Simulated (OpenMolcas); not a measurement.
# B2 (SMILES B#B), step by step

We compute the energy (UHF/pcseg-0), then a single-point energy (CASSCF(4,4)/pcseg-0), then the energy (CASPT2(4,4)/pcseg-0), then a single-point energy (SC-NEVPT2(4,4)/pcseg-0), then a single-point energy (MRCI(4,4)/pcseg-0) of B2. 

The calculation is run with OpenMolcas 26.06.

**Experimental background.**

Diboron, B₂: measured properties of the free molecule

The values refer to gaseous B₂ in its triplet ground state, X ³Σg⁻, and all are taken from reference works. The bond length is given as 1.59 Å [1] and, for the equilibrium distance, as 1.589 Å [2]; the two agree to within rounding. The rotational constant Bₑ, from electronic spectroscopy, is 1.212 cm⁻¹ [4]. With the mass of ¹¹B it corresponds to the same bond length, so it is best compared with a calculation for ¹¹B₂. The harmonic stretching wavenumber ωₑ is 1051.3 cm⁻¹, also from electronic spectroscopy [4], and appears elsewhere as 1051 cm⁻¹ [3]. Anharmonicity has been removed from it, so its counterpart is a computed harmonic wavenumber, not a computed fundamental.

The bond strength is known much less closely. A bond enthalpy of 290 kJ/mol is given for B₂ → 2 B [5], a rounded textbook figure. Two older values are a dissociation energy of 3.0 ± 0.5 eV [1], which is also about 290 kJ/mol, and a D₀ of 276 ± 21 kJ/mol [6]. The three agree within the stated uncertainties, which are too wide to discriminate between calculations of good quality.

Sources

[1] a printed reference work, on molecular orbitals and bonding in diatomic molecules
[2] a printed reference work, on semiempirical orbital calculations compared with observed diatomic molecules
[3] a printed reference work, on vibrational spectra of diatomic molecules
[4] a printed reference work, on spectroscopic constants of diatomic molecules
[5] a printed reference work, on molecular orbitals of second-row diatomic molecules
[6] a printed reference work, on spatial-energy parameters and molecular dissociation energies

The runs below aren't set against these values.

## (1) The system as given

B2 has 2 atoms, charge 0, and is taken as a triplet. As SMILES, `B#B`. The B1–B2 distance was set to 2.459 Å, away from the relaxed value.

Bond lengths: B1–B2 2.459 Å.

## (2) A single-point energy at UHF/pcseg-0 (run 1)

step1.inp reads:

```
>>> EXPORT MOLCAS_PRINT=2

&GATEWAY
  BasLib = $CurrDir
  Coord
  2
  angstrom
  B        0.000000       0.000000      -1.053880
  B        0.000000       0.000000       1.405120
  Basis = pcseg-0
  Group = NoSym

&SEWARD

&SCF
  UHF
  Spin = 3
  Scramble = 0.25
  PrOrbitals = 1 1
```

The basis set pcseg-0 is read from a file made from the Basis Set Exchange's data (not shown).

On the command line:

```console
$ export MOLCAS_MEM=1860
$ pymolcas step1.inp > step1.log
```

Log:

```text
--- Start Module: gateway ---
[...]
--- Stop Module: gateway /rc=_RC_ALL_IS_WELL_ ---
--- Start Module: seward ---
[...]
      Basis functions           18
--- Stop Module: seward /rc=_RC_ALL_IS_WELL_ ---
--- Start Module: scf ---
[...]
       Convergence after  34 Iterations
[...]
::    Total SCF energy                                -48.9395504835
[...]
      Total spin, S                                     1.0200289195
[...]
      Total electronic charge=   10.000000
      Total            charge=   -0.000000
[...]
      Dipole Moment (debye):
      Origin of the operator (angstrom)=    0.0000    0.0000    0.1756
                   X= -4.1498E-06               Y= -3.3137E-06               Z= -4.0342E-06           Total=  6.6690E-06
      Quadrupole Moment (debye*angstrom):
[...]
--- Stop Module: scf /rc=_RC_ALL_IS_WELL_ ---
[...]
```

Run time: 1.3 s. Hardware: 1 thread of Intel Xeon 6975P-C (Granite Rapids), shared host; peak memory 0.37 GiB.

## (3) The energy at CASSCF(4,4)/pcseg-0 (run 2)

step2.inp reads:

```
>>> EXPORT MOLCAS_PRINT=2

&GATEWAY
  BasLib
  $CurrDir
  Coord
  2
  angstrom
  B        0.000000       0.000000      -1.053880
  B        0.000000       0.000000       1.405120
  Basis
  pcseg-0
  Group
  NoSym

&SEWARD

&RASSCF
  FileOrb
  $CurrDir/step1.UnaOrb
  Spin
  3
  Nactel
  4 0 0
  Inactive
  3
  Ras2
  4
  OrbListing
  Nothing
  OrbAppear
  Compact
```

The basis set pcseg-0 is read from a file made from the Basis Set Exchange's data (not shown).

On the command line:

```console
$ export MOLCAS_MEM=1860
$ pymolcas step2.inp > step2.log
```

Log:

```text
--- Start Module: gateway ---
[...]
--- Stop Module: gateway /rc=_RC_ALL_IS_WELL_ ---
--- Start Module: seward ---
[...]
      Basis functions           18
--- Stop Module: seward /rc=_RC_ALL_IS_WELL_ ---
--- Start Module: rasscf ---
[...]
      Number of active orbitals                  4
[...]
      Spin quantum number                      1.0
[...]
      Active orbitals                            4
[...]
      Number of CSFs                            15
[...]
      Number of root(s) required                 1
[...]
      Convergence after 10 iterations
[...]
      printout of CI-coefficients larger than  0.05 for root  1
      energy=     -48.952222
      conf/sym  1111     Coeff  Weight
             1  2uu0   0.97729 0.95509
             4  u20u   0.10167 0.01034
             6  uduu   0.09381 0.00880
             9  uudu  -0.05415 0.00293
            10  uuud  -0.07659 0.00587
            12  u02u  -0.10166 0.01034
[...]
      Natural orbitals and occupation numbers for root  1
      sym 1:   1.948459   1.000001   0.999999   0.051541
      ************************************************************************************************************************
      *                                                    Final results                                                     *
[...]
::    RASSCF root number  1 Total energy:    -48.95222186
[...]
      Total electronic charge=   10.000000
      Total            charge=   -0.000000
[...]
      Dipole Moment (debye):
      Origin of the operator (angstrom)=    0.0000    0.0000    0.1756
                   X=  1.1969E-05               Y= -1.2543E-05               Z=  3.1203E-04           Total=  3.1251E-04
      Quadrupole Moment (debye*angstrom):
[...]
--- Stop Module: rasscf /rc=_RC_ALL_IS_WELL_ ---
[...]
```

Run time: 1.3 s. Hardware: 1 thread of Intel Xeon 6975P-C (Granite Rapids), shared host; peak memory 0.37 GiB.

## (4) A single-point energy at CASPT2(4,4)/pcseg-0 (run 3)

step3.inp reads:

```
&gateway
  baslib=$CurrDir
  coord
  2
  angstrom
  B        0.000000       0.000000      -1.053880
  B        0.000000       0.000000       1.405120
  basis=pcseg-0
  group=NoSym

&seward

&rasscf
  fileorb=$CurrDir/step2.RasOrb
  spin=3
  nactel=4 0 0
  inactive=3
  ras2=4
  orblisting=Nothing
  orbappear=Compact

&caspt2
  imaginary=0.1
  frozen=2
```

The basis set pcseg-0 is read from a file made from the Basis Set Exchange's data (not shown).

On the command line:

```console
$ export MOLCAS_MEM=1860
$ pymolcas step3.inp > step3.log
```

Log:

```text
--- Start Module: gateway ---
[...]
--- Stop Module: gateway /rc=_RC_ALL_IS_WELL_ ---
[...]
      Basis functions           18
[...]
--- Start Module: rasscf ---
[...]
      Number of active orbitals                  4
[...]
      Spin quantum number                      1.0
[...]
      Active orbitals                            4
[...]
      Number of CSFs                            15
[...]
      Number of root(s) required                 1
[...]
      Convergence after  4 iterations
[...]
      printout of CI-coefficients larger than  0.05 for root  1
      energy=     -48.952222
      conf/sym  1111     Coeff  Weight
             1  2uu0   0.97729 0.95509
             4  u20u   0.10167 0.01034
             6  uduu   0.09381 0.00880
             9  uudu  -0.05415 0.00293
            10  uuud  -0.07659 0.00587
            12  u02u  -0.10167 0.01034
[...]
      Natural orbitals and occupation numbers for root  1
      sym 1:   1.948458   1.000001   0.999999   0.051542
      ************************************************************************************************************************
      *                                                    Final results                                                     *
[...]
::    RASSCF root number  1 Total energy:    -48.95222187
[...]
      Total electronic charge=   10.000000
      Total            charge=   -0.000000
[...]
      Dipole Moment (debye):
      Origin of the operator (angstrom)=    0.0000    0.0000    0.1756
                   X=  1.5181E-05               Y= -1.2856E-05               Z=  5.2395E-04           Total=  5.2433E-04
      Quadrupole Moment (debye*angstrom):
[...]
      E2 (Variational):          -0.0608344551
      Total energy:             -49.0130563218
[...]
      Reference weight:           0.94884
[...]
::    CASPT2 Root  1     Total energy:    -49.01305632
[...]
```

Run time: 1.1 s. Hardware: 1 thread of Intel Xeon 6975P-C (Granite Rapids), shared host; peak memory 0.37 GiB.

## (5) A single-point energy at SC-NEVPT2(4,4)/pcseg-0 (run 4)

step4.input reads:

```
* B2 NEVPT2
>>> EXPORT MOLCAS_PRINT=2

&GATEWAY
 BASLIB
 $CurrDir
 COORD
 2
 angstrom
 B        0.000000       0.000000      -1.053880
 B        0.000000       0.000000       1.405120
 BASIS
 pcseg-0
 GROUP
 NoSym

&SEWARD

&RASSCF
 FILEORB
 $CurrDir/step2.RasOrb
 SPIN
 3
 NACTEL
 4 0 0
 INACTIVE
 3
 RAS2
 4
 ORBLISTING
 Nothing
 ORBAPPEAR
 Compact

&CASPT2
 SC-NEVPT2
 FROZEN
 2
```

The basis set pcseg-0 is read from a file made from the Basis Set Exchange's data (not shown).

On the command line:

```console
$ export MOLCAS_MEM=1860
$ pymolcas step4.input > step4.log
```

Log:

```text
--- Start Module: gateway ---
[...]
--- Stop Module: gateway /rc=_RC_ALL_IS_WELL_ ---
[...]
      Basis functions           18
[...]
      Number of active orbitals                  4
[...]
      Spin quantum number                      1.0
[...]
      Active orbitals                            4
[...]
      Number of CSFs                            15
[...]
      Number of root(s) required                 1
[...]
      Convergence after  4 iterations
[...]
      printout of CI-coefficients larger than  0.05 for root  1
      energy=     -48.952222
      conf/sym  1111     Coeff  Weight
             1  2uu0   0.97729 0.95509
             4  u20u   0.10167 0.01034
             6  uduu   0.09381 0.00880
             9  uudu  -0.05415 0.00293
            10  uuud  -0.07659 0.00587
            12  u02u  -0.10167 0.01034
[...]
      Natural orbitals and occupation numbers for root  1
      sym 1:   1.948458   1.000001   0.999999   0.051542
      ************************************************************************************************************************
      *                                                    Final results                                                     *
[...]
::    RASSCF root number  1 Total energy:    -48.95222187
[...]
      Total electronic charge=   10.000000
      Total            charge=   -0.000000
[...]
      Dipole Moment (debye):
      Origin of the operator (angstrom)=    0.0000    0.0000    0.1756
                   X=  1.5181E-05               Y= -1.2856E-05               Z=  5.2395E-04           Total=  5.2433E-04
      Quadrupole Moment (debye*angstrom):
[...]
      E2 (Variational):          -0.0610400688
[...]
      E2 (Variational):          -0.0607934365
      Total energy:             -49.0130153032
[...]
      Reference weight:           0.94672
[...]
::    SC-NEVPT2 Root  1     Total energy:    -49.01301530
[...]
```

Run time: 1.1 s. Hardware: 1 thread of Intel Xeon 6975P-C (Granite Rapids), shared host; peak memory 0.37 GiB.

## (6) The energy at MRCI(4,4)/pcseg-0 (run 5)

step5.input reads:

```
&gateway
baslib
$CurrDir
coord
2
angstrom
B        0.000000       0.000000      -1.053880
B        0.000000       0.000000       1.405120
basis
pcseg-0
group
NoSym
&seward
&rasscf
fileorb
$CurrDir/step2.RasOrb
spin
3
nactel
4 0 0
inactive
3
ras2
4
orblisting
Nothing
orbappear
Compact
&motra
lumorb
frozen
2
&guga
electrons
6
spin
3
inactive
1
active
4
ciall
1
&mrci
sdci
```

The basis set pcseg-0 is read from a file made from the Basis Set Exchange's data (not shown).

On the command line:

```console
$ export MOLCAS_MEM=1860
$ pymolcas step5.input > step5.log
```

Log:

```text
--- Start Module: gateway ---
[...]
      Basis functions           18
[...]
      Number of active orbitals                  4
[...]
      Spin quantum number                      1.0
[...]
      Active orbitals                            4
[...]
      Number of CSFs                            15
[...]
      Number of root(s) required                 1
[...]
      Convergence after  4 iterations
[...]
      printout of CI-coefficients larger than  0.05 for root  1
      energy=     -48.952222
      conf/sym  1111     Coeff  Weight
             1  2uu0   0.97729 0.95509
             4  u20u   0.10167 0.01034
             6  uduu   0.09381 0.00880
             9  uudu  -0.05415 0.00293
            10  uuud  -0.07659 0.00587
            12  u02u  -0.10167 0.01034
[...]
      Natural orbitals and occupation numbers for root  1
      sym 1:   1.948458   1.000001   0.999999   0.051542
      ************************************************************************************************************************
      *                                                    Final results                                                     *
[...]
::    RASSCF root number  1 Total energy:    -48.95222187
[...]
      Dipole Moment (debye):
      Origin of the operator (angstrom)=    0.0000    0.0000    0.1756
                   X=  1.5181E-05               Y= -1.2856E-05               Z=  5.2395E-04           Total=  5.2433E-04
      Quadrupole Moment (debye*angstrom):
[...]
--- Start Module: guga ---
[...]
       (But an ACPF correction will be computed)
       USE THE DEFAULT ACPF G-VALUE GFAC=  0.33333333333333331
[...]
                      CI ENERGY:   -49.04889089
[...]
                ACPF CORRECTION:    -0.00990390
[...]
     ACPF CORRECTION:     -0.00990390
[...]
  CI State   1     Total energy:    -49.04889089     QDav:     -0.01565795     QACPF:     -0.00990390
[...]
```

Wall time 1.3 s (1 thread of Intel Xeon 6975P-C (Granite Rapids), shared host); peak memory 0.37 GiB.

## (7) What came out

| quantity | value |
| --- | --- |
| run 1, UHF/pcseg-0: total energy | -48.93955 Eh |
| run 1, UHF/pcseg-0: dipole moment | 0.00 D |
| run 1, UHF/pcseg-0: HOMO energy (highest over α and β) | -6.95 eV |
| run 1, UHF/pcseg-0: LUMO energy (lowest over α and β) | 0.18 eV |
| run 1, UHF/pcseg-0: ⟨S²⟩ | 2.060 |
| run 2, CASSCF(4,4)/pcseg-0: total energy | -48.95222 Eh |
| run 2, CASSCF(4,4)/pcseg-0: dipole moment (CASSCF density) | 0.00 D |
| run 3, CASPT2(4,4)/pcseg-0: total energy | -49.01306 Eh |
| run 3, CASPT2(4,4)/pcseg-0: dipole moment (CASSCF density) | 0.00 D |
| run 4, SC-NEVPT2(4,4)/pcseg-0: total energy | -49.01302 Eh |
| run 4, SC-NEVPT2(4,4)/pcseg-0: dipole moment (CASSCF density) | 0.00 D |
| run 5, MRCI(4,4)/pcseg-0: total energy | -49.04889 Eh |
| run 5, MRCI(4,4)/pcseg-0: dipole moment (CASSCF density) | 0.00 D |
